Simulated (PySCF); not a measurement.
# CH₃Br: NMR shieldings, spin-spin couplings, relativistic core levels, part 2 of 2

PySCF 2.14.0. Atoms count from 0.

## Step 8: NMR shieldings: PBE0/pcJ-1 Br:dyall-v2z, spin-free

What the job is given:

```
{"job": {"kind": "hnmr", "xc": "PBE0", "basis": {"default": "pcJ-1", "Br": "dyall-v2z"}, "rel": "sf"}, "charge": 0, "multiplicity": 1}
C     -0.232113    -0.020704     0.007365
Br     1.695631    -0.003990    -0.067406
H     -0.609646    -0.562152    -0.867347
H     -0.589702     1.015114    -0.000803
H     -0.540262    -0.524017     0.930690
```

With the program's defaults for keys left out, this is: PBE0/pcJ-1 Br:dyall-v2z GIAO NMR shielding, spin-free X2C, Gaussian nuclei, gas phase.

Standard output:

```text
spin-free SCF
coarse grid: 19928 points
cycle   1  E = -2645.8827552106  dE = -1.227e-01  |g| = 2.361e-01  |ddm| = 1.611e+00
cycle   2  E = -2645.8868709604  dE = -4.116e-03  |g| = 8.543e-02  |ddm| = 3.148e-01
cycle   3  E = -2645.8883115218  dE = -1.441e-03  |g| = 6.241e-02  |ddm| = 1.654e-01
cycle   4  E = -2645.8888513101  dE = -5.398e-04  |g| = 1.402e-02  |ddm| = 4.780e-02
cycle   5  E = -2645.8888763121  dE = -2.500e-05  |g| = 2.927e-03  |ddm| = 8.706e-03
cycle   6  E = -2645.8888781646  dE = -1.853e-06  |g| = 5.674e-04  |ddm| = 2.224e-03
final grid: 40400 points
cycle   7  E = -2645.8890208229  dE =  5.971e-09  |g| = 9.296e-04  |ddm| = 1.041e-03
cycle   8  E = -2645.8890206717  dE =  1.512e-07  |g| = 1.084e-03  |ddm| = 1.333e-03
cycle   9  E = -2645.8890209673  dE = -2.957e-07  |g| = 1.480e-04  |ddm| = 8.816e-04
cycle  10  E = -2645.8890209711  dE = -3.742e-09  |g| = 5.827e-05  |ddm| = 9.458e-05
converged SCF energy = -2645.8890209711
check of the scalar solution
cycle   1  E = -2645.8890209711  dE = -2.646e+03  |FDS-SDF| = 5.827e-05
cycle   2  E = -2645.8890209711  dE = -1.046e-11  |FDS-SDF| = 5.600e-05
converged, E = -2645.8890209711

Field gradients (au) and densities at the nuclei (bohr^-3)
atom        Vxx        Vyy        Vzz        centre      nuclear mean
  0 C     -0.2060    -0.2061     0.4121        125.789        125.786
  1 Br    -4.2508    -4.2509     8.5017      40813.772      40754.019
  2 H     -0.1352    -0.1505     0.2857          0.472          0.472
  3 H     -0.1352    -0.1504     0.2856          0.472          0.472
  4 H     -0.1352    -0.1505     0.2857          0.472          0.472
without picture change
  1 Br                           8.7923                     66241.098

Core orbital energies (eV)
atom   shell        mean    spread
  1 Br 1s       -13364.507   0.000
  1 Br 2s        -1753.692   0.000
  1 Br 3s         -246.676   0.000
  1 Br 4s          -22.113   0.000
  1 Br 2p        -1545.449   0.109
  1 Br 3p         -180.296   0.372
  1 Br 3d          -70.385   0.412

Shielding tensors (ppm)
atom      isotropic    diamagn.    paramagn.     s11        s22        s33       span
  0 C       162.85      248.50      -85.65     148.07     148.07     192.43      44.36
  1 Br     2517.36     3135.49     -618.13    2228.74    2228.74    3094.61     865.88
  2 H        28.76       28.53        0.23      22.46      26.27      37.54      15.08
  3 H        28.76       28.54        0.22      22.46      26.27      37.54      15.08
  4 H        28.76       28.53        0.23      22.47      26.27      37.54      15.08
```

Run time: 6.4 s. Hardware: 1 thread of Arm Neoverse V2, shared host; peak memory 0.71 GiB.

## Step 9: NMR shieldings: PBE0/pcJ-1 Br:dyall-v2z, spin-free

What the job is given:

```
{"job": {"kind": "hnmr", "xc": "PBE0", "basis": {"default": "pcJ-1", "Br": "dyall-v2z"}, "rel": "sf", "two": true}, "charge": 0, "multiplicity": 1}
C     -0.232113    -0.020704     0.007365
Br     1.695631    -0.003990    -0.067406
H     -0.609646    -0.562152    -0.867347
H     -0.589702     1.015114    -0.000803
H     -0.540262    -0.524017     0.930690
```

Level: PBE0/pcJ-1 Br:dyall-v2z GIAO NMR shielding, X2C without spin-orbit coupling but with the spin-dependent field terms, Gaussian nuclei, gas phase.

Standard output:

```text
spin-free SCF
coarse grid: 19928 points
cycle   1  E = -2645.8827552106  dE = -1.227e-01  |g| = 2.361e-01  |ddm| = 1.611e+00
cycle   2  E = -2645.8868709604  dE = -4.116e-03  |g| = 8.543e-02  |ddm| = 3.148e-01
cycle   3  E = -2645.8883115218  dE = -1.441e-03  |g| = 6.241e-02  |ddm| = 1.654e-01
cycle   4  E = -2645.8888513101  dE = -5.398e-04  |g| = 1.402e-02  |ddm| = 4.780e-02
cycle   5  E = -2645.8888763121  dE = -2.500e-05  |g| = 2.927e-03  |ddm| = 8.706e-03
cycle   6  E = -2645.8888781646  dE = -1.853e-06  |g| = 5.674e-04  |ddm| = 2.224e-03
final grid: 40400 points
cycle   7  E = -2645.8890208229  dE =  5.971e-09  |g| = 9.296e-04  |ddm| = 1.041e-03
cycle   8  E = -2645.8890206717  dE =  1.512e-07  |g| = 1.084e-03  |ddm| = 1.333e-03
cycle   9  E = -2645.8890209673  dE = -2.957e-07  |g| = 1.480e-04  |ddm| = 8.816e-04
cycle  10  E = -2645.8890209711  dE = -3.742e-09  |g| = 5.827e-05  |ddm| = 9.458e-05
converged SCF energy = -2645.8890209711
two-component SCF
cycle   1  E = -2645.8890209712  dE = -2.646e+03  |FDS-SDF| = 5.827e-05
cycle   2  E = -2645.8890209712  dE =  1.000e-11  |FDS-SDF| = 5.600e-05
converged, E = -2645.8890209712

Field gradients (au) and densities at the nuclei (bohr^-3)
atom        Vxx        Vyy        Vzz        centre      nuclear mean
  0 C     -0.2060    -0.2061     0.4121        125.789        125.786
  1 Br    -4.2508    -4.2509     8.5017      40813.772      40754.019
  2 H     -0.1352    -0.1505     0.2857          0.472          0.472
  3 H     -0.1352    -0.1504     0.2856          0.472          0.472
  4 H     -0.1352    -0.1505     0.2857          0.472          0.472
without picture change
  1 Br                           8.7923                     66241.098

Core orbital energies (eV)
atom   shell        mean    spread
  1 Br 1s       -13364.507   0.000
  1 Br 2s        -1753.692   0.000
  1 Br 3s         -246.676   0.000
  1 Br 4s          -22.113   0.000
  1 Br 2p1/2     -1545.522   0.000
  1 Br 2p3/2     -1545.412   0.000
  1 Br 3p1/2      -180.544   0.000
  1 Br 3p3/2      -180.172   0.000
  1 Br 3d3/2       -70.539   0.108
  1 Br 3d5/2       -70.283   0.303

Shielding tensors (ppm)
atom      isotropic    diamagn.    paramagn.     s11        s22        s33       span
  0 C       164.08      247.61      -83.53     149.30     149.30     193.63      44.33
  1 Br     2780.73     2982.83     -202.10    2492.38    2492.38    3357.43     865.06
  2 H        28.75       28.53        0.23      22.45      26.27      37.54      15.08
  3 H        28.75       28.54        0.22      22.45      26.27      37.54      15.08
  4 H        28.75       28.53        0.23      22.45      26.27      37.54      15.08
```

Wall time 15 s (1 thread of Arm Neoverse V2, shared host); peak memory 0.75 GiB.

## Step 10: Spin-spin couplings: PBE0/pcJ-1 Br:dyall-v2z, spin-free

What the job is given:

```
{"job": {"kind": "hj", "xc": "PBE0", "basis": {"default": "pcJ-1", "Br": "dyall-v2z"}, "rel": "sf", "atoms": [1]}, "charge": 0, "multiplicity": 1}
C     -0.232113    -0.020704     0.007365
Br     1.695631    -0.003990    -0.067406
H     -0.609646    -0.562152    -0.867347
H     -0.589702     1.015114    -0.000803
H     -0.540262    -0.524017     0.930690
```

With the program's defaults for keys left out, this is: PBE0/pcJ-1 Br:dyall-v2z indirect spin-spin coupling, X2C without spin-orbit coupling, Gaussian nuclei, gas phase.

Standard output:

```text
spin-free SCF
coarse grid: 19928 points
cycle   1  E = -2645.8827552106  dE = -1.227e-01  |g| = 2.361e-01  |ddm| = 1.611e+00
cycle   2  E = -2645.8868709604  dE = -4.116e-03  |g| = 8.543e-02  |ddm| = 3.148e-01
cycle   3  E = -2645.8883115218  dE = -1.441e-03  |g| = 6.241e-02  |ddm| = 1.654e-01
cycle   4  E = -2645.8888513101  dE = -5.398e-04  |g| = 1.402e-02  |ddm| = 4.780e-02
cycle   5  E = -2645.8888763121  dE = -2.500e-05  |g| = 2.927e-03  |ddm| = 8.706e-03
cycle   6  E = -2645.8888781646  dE = -1.853e-06  |g| = 5.674e-04  |ddm| = 2.224e-03
final grid: 40400 points
cycle   7  E = -2645.8890208229  dE =  5.971e-09  |g| = 9.296e-04  |ddm| = 1.041e-03
cycle   8  E = -2645.8890206717  dE =  1.512e-07  |g| = 1.084e-03  |ddm| = 1.333e-03
cycle   9  E = -2645.8890209673  dE = -2.957e-07  |g| = 1.480e-04  |ddm| = 8.816e-04
cycle  10  E = -2645.8890209711  dE = -3.742e-09  |g| = 5.827e-05  |ddm| = 9.458e-05
converged SCF energy = -2645.8890209711
two-component SCF
cycle   1  E = -2645.8890209712  dE = -2.646e+03  |FDS-SDF| = 5.827e-05
cycle   2  E = -2645.8890209712  dE =  1.000e-11  |FDS-SDF| = 5.600e-05
converged, E = -2645.8890209712

Indirect spin-spin couplings
  i        j     bonds      J/Hz   K/1e19 T2/J   anisotropy/Hz
  1  79Br   0  13C    1      -93.26     -122.80       110.6
  1  79Br   2   1H    2       22.94        7.60       -40.1
  1  79Br   3   1H    2       22.94        7.60       -40.1
  1  79Br   4   1H    2       22.94        7.60       -40.1
```

It took 13 s on 1 thread of Arm Neoverse V2, shared host; peak memory 0.58 GiB.

## Step 11: Relativistic core levels: PBE0/pcJ-1 Br:dyall-v2z, spin-free

What the job is given:

```
{"job": {"kind": "hxps", "xc": "PBE0", "basis": {"default": "pcJ-1", "Br": "dyall-v2z"}, "rel": "sf", "holes": [[1, "3d"]]}, "charge": 0, "multiplicity": 1}
C     -0.232113    -0.020704     0.007365
Br     1.695631    -0.003990    -0.067406
H     -0.609646    -0.562152    -0.867347
H     -0.589702     1.015114    -0.000803
H     -0.540262    -0.524017     0.930690
```

With the program's defaults for keys left out, this is: PBE0/pcJ-1 Br:dyall-v2z core ionisation, delta-SCF with one localised hole, spin-free X2C, Gaussian nuclei, gas phase.

Standard output:

```text
spin-free SCF
coarse grid: 19928 points
cycle   1  E = -2645.8827552106  dE = -1.227e-01  |g| = 2.361e-01  |ddm| = 1.611e+00
cycle   2  E = -2645.8868709604  dE = -4.116e-03  |g| = 8.543e-02  |ddm| = 3.148e-01
cycle   3  E = -2645.8883115218  dE = -1.441e-03  |g| = 6.241e-02  |ddm| = 1.654e-01
cycle   4  E = -2645.8888513101  dE = -5.398e-04  |g| = 1.402e-02  |ddm| = 4.780e-02
cycle   5  E = -2645.8888763121  dE = -2.500e-05  |g| = 2.927e-03  |ddm| = 8.706e-03
cycle   6  E = -2645.8888781646  dE = -1.853e-06  |g| = 5.674e-04  |ddm| = 2.224e-03
final grid: 40400 points
cycle   7  E = -2645.8890208229  dE =  5.971e-09  |g| = 9.296e-04  |ddm| = 1.041e-03
cycle   8  E = -2645.8890206717  dE =  1.512e-07  |g| = 1.084e-03  |ddm| = 1.333e-03
cycle   9  E = -2645.8890209673  dE = -2.957e-07  |g| = 1.480e-04  |ddm| = 8.816e-04
cycle  10  E = -2645.8890209711  dE = -3.742e-09  |g| = 5.827e-05  |ddm| = 9.458e-05
converged SCF energy = -2645.8890209711
two-component SCF
cycle   1  E = -2645.8890209712  dE = -2.646e+03  |FDS-SDF| = 5.827e-05
cycle   2  E = -2645.8890209712  dE =  1.000e-11  |FDS-SDF| = 5.600e-05
converged, E = -2645.8890209712

Field gradients (au) and densities at the nuclei (bohr^-3)
atom        Vxx        Vyy        Vzz        centre      nuclear mean
  0 C     -0.2060    -0.2061     0.4121        125.789        125.786
  1 Br    -4.2508    -4.2509     8.5017      40813.772      40754.019
  2 H     -0.1352    -0.1505     0.2857          0.472          0.472
  3 H     -0.1352    -0.1504     0.2856          0.472          0.472
  4 H     -0.1352    -0.1505     0.2857          0.472          0.472
without picture change
  1 Br                           8.7923                     66241.098

Core orbital energies (eV)
atom   shell        mean    spread
  1 Br 1s       -13364.507   0.000
  1 Br 2s        -1753.692   0.000
  1 Br 3s         -246.676   0.000
  1 Br 4s          -22.113   0.000
  1 Br 2p1/2     -1545.522   0.000
  1 Br 2p3/2     -1545.412   0.000
  1 Br 3p1/2      -180.544   0.000
  1 Br 3p3/2      -180.172   0.000
  1 Br 3d3/2       -70.539   0.108
  1 Br 3d5/2       -70.283   0.303

hole in 3d5/2 of atom 1
cycle   1  E = -2642.7360530225  dE = -2.643e+03  |FDS-SDF| = 2.206e+00
cycle   2  E = -2642.8629563436  dE = -1.269e-01  |FDS-SDF| = 2.165e+00
cycle   3  E = -2643.0862397102  dE = -2.233e-01  |FDS-SDF| = 1.260e-01
cycle   4  E = -2643.0880358454  dE = -1.796e-03  |FDS-SDF| = 3.659e-02
cycle   5  E = -2643.0883258790  dE = -2.900e-04  |FDS-SDF| = 1.012e-02
cycle   6  E = -2643.0883507877  dE = -2.491e-05  |FDS-SDF| = 1.228e-03
cycle   7  E = -2643.0883513189  dE = -5.312e-07  |FDS-SDF| = 2.800e-04
cycle   8  E = -2643.0883514021  dE = -8.319e-08  |FDS-SDF| = 1.030e-04
converged, E = -2643.0883514021

Core binding energies (eV)
atom   line    delta-SCF   -orbital   splitting
  1 Br 3d          76.11      70.39         -
```

Wall time 8.5 s (1 thread of Arm Neoverse V2, shared host); peak memory 0.66 GiB.

## Step 12: Relativistic core levels: PBE0/pcJ-1 Br:dyall-v2z, non-relativistic

What the job is given:

```
{"job": {"kind": "hxps", "xc": "PBE0", "basis": {"default": "pcJ-1", "Br": "dyall-v2z"}, "rel": "nr", "holes": [[1, "3d"]]}, "charge": 0, "multiplicity": 1}
C     -0.232113    -0.020704     0.007365
Br     1.695631    -0.003990    -0.067406
H     -0.609646    -0.562152    -0.867347
H     -0.589702     1.015114    -0.000803
H     -0.540262    -0.524017     0.930690
```

Level: PBE0/pcJ-1 Br:dyall-v2z core ionisation, delta-SCF with one localised hole, non-relativistic, Gaussian nuclei, gas phase.

Standard output:

```text
non-relativistic SCF
coarse grid: 19928 points
cycle   1  E = -2613.6978881841  dE = -2.144e+01  |g| = 2.204e+00  |ddm| = 1.712e+00
cycle   2  E = -2613.7096279557  dE = -1.174e-02  |g| = 8.350e-01  |ddm| = 2.617e-01
cycle   3  E = -2613.7226430973  dE = -1.302e-02  |g| = 3.751e-01  |ddm| = 2.018e-01
cycle   4  E = -2613.7275664508  dE = -4.923e-03  |g| = 3.750e-02  |ddm| = 1.201e-01
cycle   5  E = -2613.7277679948  dE = -2.015e-04  |g| = 1.254e-02  |ddm| = 4.039e-02
cycle   6  E = -2613.7278087475  dE = -4.075e-05  |g| = 1.852e-03  |ddm| = 9.776e-03
cycle   7  E = -2613.7278094510  dE = -7.035e-07  |g| = 5.840e-05  |ddm| = 1.890e-03
final grid: 40400 points
cycle   8  E = -2613.7278010832  dE = -3.593e-09  |g| = 4.041e-05  |ddm| = 2.369e-04
converged SCF energy = -2613.7278010832
two-component SCF
cycle   1  E = -2613.7278010833  dE = -2.614e+03  |FDS-SDF| = 4.041e-05
cycle   2  E = -2613.7278010834  dE = -1.737e-10  |FDS-SDF| = 2.507e-05
converged, E = -2613.7278010834

Field gradients (au) and densities at the nuclei (bohr^-3)
atom        Vxx        Vyy        Vzz        centre      nuclear mean
  0 C     -0.2059    -0.2059     0.4118        125.214        125.212
  1 Br    -3.9829    -3.9830     7.9659      29275.474      29251.647
  2 H     -0.1351    -0.1506     0.2857          0.472          0.472
  3 H     -0.1351    -0.1506     0.2856          0.472          0.472
  4 H     -0.1351    -0.1506     0.2857          0.472          0.472

Core orbital energies (eV)
atom   shell        mean    spread
  1 Br 1s       -13147.991   0.000
  1 Br 2s        -1703.489   0.000
  1 Br 3s         -238.310   0.000
  1 Br 4s          -21.490   0.000
  1 Br 2p1/2     -1534.020   0.000
  1 Br 2p3/2     -1533.911   0.000
  1 Br 3p1/2      -178.788   0.000
  1 Br 3p3/2      -178.420   0.000
  1 Br 3d3/2       -72.216   0.106
  1 Br 3d5/2       -71.964   0.297

hole in 3d5/2 of atom 1
cycle   1  E = -2610.5111704562  dE = -2.611e+03  |FDS-SDF| = 2.209e+00
cycle   2  E = -2610.6420572847  dE = -1.309e-01  |FDS-SDF| = 2.141e+00
cycle   3  E = -2610.8614133643  dE = -2.194e-01  |FDS-SDF| = 1.224e-01
cycle   4  E = -2610.8631052013  dE = -1.692e-03  |FDS-SDF| = 3.665e-02
cycle   5  E = -2610.8633987617  dE = -2.936e-04  |FDS-SDF| = 9.809e-03
cycle   6  E = -2610.8634221765  dE = -2.341e-05  |FDS-SDF| = 1.193e-03
cycle   7  E = -2610.8634226776  dE = -5.011e-07  |FDS-SDF| = 2.712e-04
cycle   8  E = -2610.8634227545  dE = -7.688e-08  |FDS-SDF| = 9.939e-05
converged, E = -2610.8634227545

Core binding energies (eV)
atom   line    delta-SCF   -orbital   splitting
  1 Br 3d         77.846      72.06         -
```

Run time: 7.5 s. Hardware: 1 thread of Arm Neoverse V2, shared host; peak memory 0.66 GiB.

## Step 13: Shieldings side by side

```
                                                                       run     Br1     C0    H2    H3    H4   time
                               step 3, PBE0/pcJ-1 Br:dyall-v2z, spin–orbit  2828.6  177.7  28.9  28.9  28.9   19 s
                         step 6, PBE0/pcJ-1 Br:dyall-v2z, non-relativistic  2507.9  164.4  28.8  28.8  28.8  5.5 s
                                step 8, PBE0/pcJ-1 Br:dyall-v2z, spin-free  2517.4  162.9  28.8  28.8  28.8  6.4 s
step 9, PBE0/pcJ-1 Br:dyall-v2z, spin-free with spin-dependent field terms  2780.7  164.1  28.8  28.8  28.8   15 s
```

## Step 14: Summary of results

This closing draws on all 2 parts.

| quantity | value |
| --- | --- |
| point group | C3v |
| rotational constants (main isotopes) | 154.81, 9.65, 9.65 GHz |
| energy from spin-orbit coupling (step 3, PBE0/pcJ-1 Br:dyall-v2z, spin–orbit) | -0.0780 Eh |
| shieldings (step 3, PBE0/pcJ-1 Br:dyall-v2z, spin–orbit) | C0 177.7, Br1 2828.6, H2 28.9, H3 28.9, H4 28.9 ppm |
| energy from spin-orbit coupling (step 4, PBE0/pcJ-1 Br:dyall-v2z, spin–orbit) | -0.0780 Eh |
| largest reduced coupling (step 4, PBE0/pcJ-1 Br:dyall-v2z, spin–orbit) | Br1–C0: J = -80.2 Hz, K = -106·10¹⁹ T²/J |
| Br1 3d5/2 binding energy (step 5, PBE0/pcJ-1 Br:dyall-v2z, spin–orbit) | 75.9 eV, 3d3/2 77.0 eV |
| energy from spin-orbit coupling (step 5, PBE0/pcJ-1 Br:dyall-v2z, spin–orbit) | -0.0780 Eh |
| shieldings (step 6, PBE0/pcJ-1 Br:dyall-v2z, non-relativistic) | C0 164.4, Br1 2507.9, H2 28.8, H3 28.8, H4 28.8 ppm |
| largest reduced coupling (step 7, PBE0/pcJ-1 Br:dyall-v2z, non-relativistic) | Br1–C0: J = -76.4 Hz, K = -101·10¹⁹ T²/J |
| shieldings (step 8, PBE0/pcJ-1 Br:dyall-v2z, spin-free) | C0 162.9, Br1 2517.4, H2 28.8, H3 28.8, H4 28.8 ppm |
| shieldings (step 9, PBE0/pcJ-1 Br:dyall-v2z, spin-free with spin-dependent field terms) | C0 164.1, Br1 2780.7, H2 28.8, H3 28.8, H4 28.8 ppm |
| largest reduced coupling (step 10, PBE0/pcJ-1 Br:dyall-v2z, spin-free) | Br1–C0: J = -93.3 Hz, K = -123·10¹⁹ T²/J |
| Br1 3d binding energy (step 11, PBE0/pcJ-1 Br:dyall-v2z, spin-free) | 76.1 eV |
| Br1 3d binding energy (step 12, PBE0/pcJ-1 Br:dyall-v2z, non-relativistic) | 77.8 eV |

The optimisation took 2 steps and gained 0.007 eV; among the close pairs (by a distance rule), C0–H3 changed most, from 1.085 to 1.096 Å. In step 3, Br1 has the widest tensor, 707 ppm. Br1 moves most between the runs, by 321 ppm; the labels say what changes from run to run.
